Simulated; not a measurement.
# AlCl3 (aluminium trichloride (monomer)) at 6 levels

Wanted: a comparison of 6 runs (HF/6-311+G**, BHLYP/6-311+G**, PBE0/6-311+G**, r2SCAN/6-311+G**, r2SCAN0/6-311+G**, CCSD(T)/6-311+G**) of AlCl3 (aluminium trichloride (monomer)). 

Program for the calculation: unnamed code.

36 further runs of the same task are left out: 36 set aside as unsound or not needed.

**What is known from experiment.**

The AlCl₃ monomer is a planar molecule of D₃h symmetry, in which three equivalent polar Al–Cl bonds surround an aluminium atom that is short of an electron pair and therefore readily forms the chlorine-bridged dimer Al₂Cl₆.

For the length of these bonds, one reference work gives 2.063 Å from gas electron diffraction [5] and another gives 206.8 pm (2.068 Å) [4], a difference of 0.005 Å. The electron-diffraction distance is averaged over thermal vibration and so exceeds the equilibrium distance of a static calculation, by roughly 0.01 Å.

The valence orbitals appear in the gas-phase photoelectron spectrum, for which a reference work lists six bands. The first four, at 12.01, 12.47, 12.73 and 13.33 eV, are assigned to chlorine π orbitals, and the last two, at 14.04 and 15.97 eV, to σ-bonding orbitals [3]. This count matches the symmetry: in D₃h the six chlorine π orbitals form four levels, two of them doubly degenerate, and the three σ-bonding orbitals form two levels, one of them doubly degenerate. The π bands span 1.32 eV, and the two σ bands lie 1.93 eV apart.

The enthalpy of formation of the gaseous monomer from the elements is given in compilations as −584.50 kJ/mol [1] and −583.2 kJ/mol [2], which differ by 1.3 kJ/mol. Both refer to one mole of AlCl₃ units as separate molecules, so the energy released on dimerisation is not included.

Sources

[1] a printed reference work, on thermochemical data of aluminium and boron compounds
[2] a printed reference work, on standard thermodynamic data of inorganic compounds
[3] a printed reference work, on photoelectron spectra of gaseous metal halides and oxides
[4] a printed reference work, on bond lengths and angles of period 3 molecules
[5] a printed reference work, on gas-phase structures of small inorganic molecules

The runs below aren't set against these values.

## (1) The structure to begin with

AlCl3 has 4 atoms, charge 0, and is taken as a singlet. As SMILES, `Cl[Al](Cl)Cl`. One bond was lengthened or shortened from a relaxed shape.

Bond lengths: Cl1–Al2 2.379 Å, Al2–Cl3 2.069 Å, Al2–Cl4 2.069 Å. Angles: Cl1–Al2–Cl3 120.0°, Cl1–Al2–Cl4 120.0°, Cl3–Al2–Cl4 120.0°.

## (2) A single-point energy at HF/6-311+G(d,p) (run 1)

job.yaml reads:

```yaml
crystal:
  periodic: [false, false, false]
  atoms:
    - symbol: Cl
      position_ang: [-1.305289, -0.124704, 1.985115]
    - symbol: Al
      position_ang: [0.000010, 0.000000, -0.000020]
    - symbol: Cl
      position_ang: [1.741960, -1.104030, -0.163630]
    - symbol: Cl
      position_ang: [-0.606920, 1.212480, -1.562570]
basis:
  gaussian: {orbitals: 6-311+G_st__st_-spherical.json}
hamiltonian: {xc: hf}
accuracy: high
output: {orbitals: {seedname: orbitals}}
```

The basis set 6-311+G** is read from a file made from the Basis Set Exchange's data (not shown).

Started as:

```sh
$ dft run job.yaml --threads 1 --pin off --max-ram 3480MiB --events-out events.jsonl --progress --plain --runs-dir runs
```

What it wrote:

```text
Warning: RAYON_NUM_THREADS=1 ignored (pool sized by the plan → 1); use --threads N
Functional definition: HF
  name "HF"
  exchange = exact_x
  correlation = 0
1866 factors; integrals over basis functions are off by at most 1.6e-8 eV
mean field evaluation 1: about -44098.7074 eV, gradient 2.1e1 eV
mean field evaluation 2: about -44098.7308 eV, gradient 2.1e1 eV
mean field evaluation 4: about -44100.1261 eV, gradient 1.4e0 eV
mean field evaluation 8: about -44100.1396 eV, gradient 3.1e-5 eV
mean field -44100.13958983 eV, -1620.6502377782 hartree, gradient 3.1e-8 eV, S^2 0.000000; 0 other end points of the search recorded, 0 dependent functions left out
reference -44100.13958983 eV, -1620.6502377782 hartree; 32, 32 occupied and 88, 88 virtual orbitals, 1866 factors
Total energy: -44100.13958983 eV, -1620.6502377782 hartree
```

It took 4.5 s on 1 thread of Arm Neoverse V2, shared host; peak memory 0.33 GiB.

## (3) The energy at BHLYP/6-311+G(d,p) (run 2)

Changes to job.yaml since step 2:

```diff
@@ -12,4 +12,6 @@
 basis:
-  gaussian: {orbitals: 6-311+G_st__st_-spherical.json}
-hamiltonian: {xc: hf}
+  gaussian:
+    orbitals: 6-311+G_st__st_-spherical.json
+hamiltonian:
+  xc: {name: BHLYP}
 accuracy: high
```

The basis set 6-311+G** is read from a file made from the Basis Set Exchange's data (not shown).

Started as:

```sh
$ dft run job.yaml --threads 1 --pin off --max-ram 3480MiB --events-out events.jsonl --progress --plain --runs-dir runs
```

What it wrote:

```text
Warning: RAYON_NUM_THREADS=1 ignored (pool sized by the plan → 1); use --threads N
Functional definition: BHLYP
  name "BHLYP"
  parameter a = 0.5
  exchange = (1 - a)*b88_x + a*exact_x
  correlation = lyp_c
1866 factors; integrals over basis functions are off by at most 1.6e-8 eV
mean field evaluation 1: about -44169.8673 eV, gradient 2.2e1 eV
mean field evaluation 2: about -44170.2040 eV, gradient 2.1e1 eV
mean field evaluation 4: about -44171.2204 eV, gradient 5.2e-1 eV
mean field evaluation 8: about -44171.2308 eV, gradient 5.1e-3 eV
mean field evaluation 16: about -44171.2308 eV, gradient 2.0e-6 eV
mean field -44171.23079155 eV, -1623.2627912538 hartree, gradient 1.7e-8 eV, S^2 0.000000; 0 other end points of the search recorded, 0 dependent functions left out
reference -44171.23081697 eV, -1623.2627921880 hartree; 32, 32 occupied and 88, 88 virtual orbitals, 1866 factors
Total energy: -44171.23081697 eV, -1623.2627921880 hartree
```

Run time: 14 s. Hardware: 1 thread of Arm Neoverse V2, shared host; peak memory 0.39 GiB.

Runs 3 to 5 aren't shown in full; the table further down has their settings and results.

## (4) A single-point energy at CCSD(T)/6-311+G(d,p) (run 6)

molecule.yaml reads:

```yaml
crystal:
  periodic: [false, false, false]
  atoms:
    - {symbol: Cl, position_ang: [-1.305289, -0.124704, 1.985115]}
    - {symbol: Al, position_ang: [0.000010, 0.000000, -0.000020]}
    - {symbol: Cl, position_ang: [1.741960, -1.104030, -0.163630]}
    - {symbol: Cl, position_ang: [-0.606920, 1.212480, -1.562570]}
basis:
  gaussian: {orbitals: 6-311+G_st__st_-spherical.json}
correlation: {method: ccsd_t, frozen_orbitals: {Al: 5, Cl: 5}}
accuracy: high
scf: {omitted_lower_state_checks: [cluster_reference, increment]}
```

The basis set 6-311+G** is read from a file made from the Basis Set Exchange's data (not shown).

Started as:

```sh
$ dft run molecule.yaml --threads 1 --pin off --max-ram 3480MiB --events-out events.jsonl --progress --plain --runs-dir runs
```

What it wrote:

```text
Warning: RAYON_NUM_THREADS=1 ignored (pool sized by the plan → 1); use --threads N
[... 11 lines left out ...]
20 core orbitals not correlated: weight in the atoms' cores, before any rotation towards them, 1.000 or more for the frozen orbitals, at most 0.000 for the correlated occupied ones
[... 22 lines left out ...]
Total energy: -44113.97775791 eV, -1621.1587810752 hartree
Checks for a lower state left out: cluster_reference, increment
```

Run time: 41 s. Hardware: 1 thread of Arm Neoverse V2, shared host; peak memory 0.81 GiB.

## (5) Overview of the runs

```csv
run,level,frozen core orbitals,energy (Eh),HOMO energy (eV),LUMO energy (eV),HOMO–LUMO gap (eV),wall time
1,HF/6-311+G**,–,-1620.650238,-12.45,0.32,12.77,4.5 s
2,BHLYP/6-311+G**,–,-1623.262792,-10.40,-1.67,8.72,14 s
3,PBE0/6-311+G**,–,-1622.689161,-9.15,-2.50,6.64,14 s
4,r2SCAN/6-311+G**,–,-1623.140182,-8.08,-2.96,5.13,27 s
5,r2SCAN0/6-311+G**,–,-1623.125611,-9.37,-2.29,7.08,29 s
6,CCSD(T)/6-311+G**,20,-1621.158781,–,–,–,41 s
```

## (6) Summary of results

| quantity | value |
| --- | --- |
| run 6: total energy | -1621.15878 Eh |
| run 6: correlation energy (20 core orbitals frozen) | -508.5 mEh |
| run 6: (T) correction | -13.58 mEh |
| run 6: T1 diagnostic | 0.011 |

**Reading.** Over runs 1, 2, 3, 4, 5 the HOMO–LUMO gap runs from 5.13 eV (r2SCAN/6-311+G**) to 12.77 eV (HF/6-311+G**). Exact exchange widens orbital gaps. Totals of different functionals can't be ranked against each other. All runs together took 2.1 min, the longest 41 s.
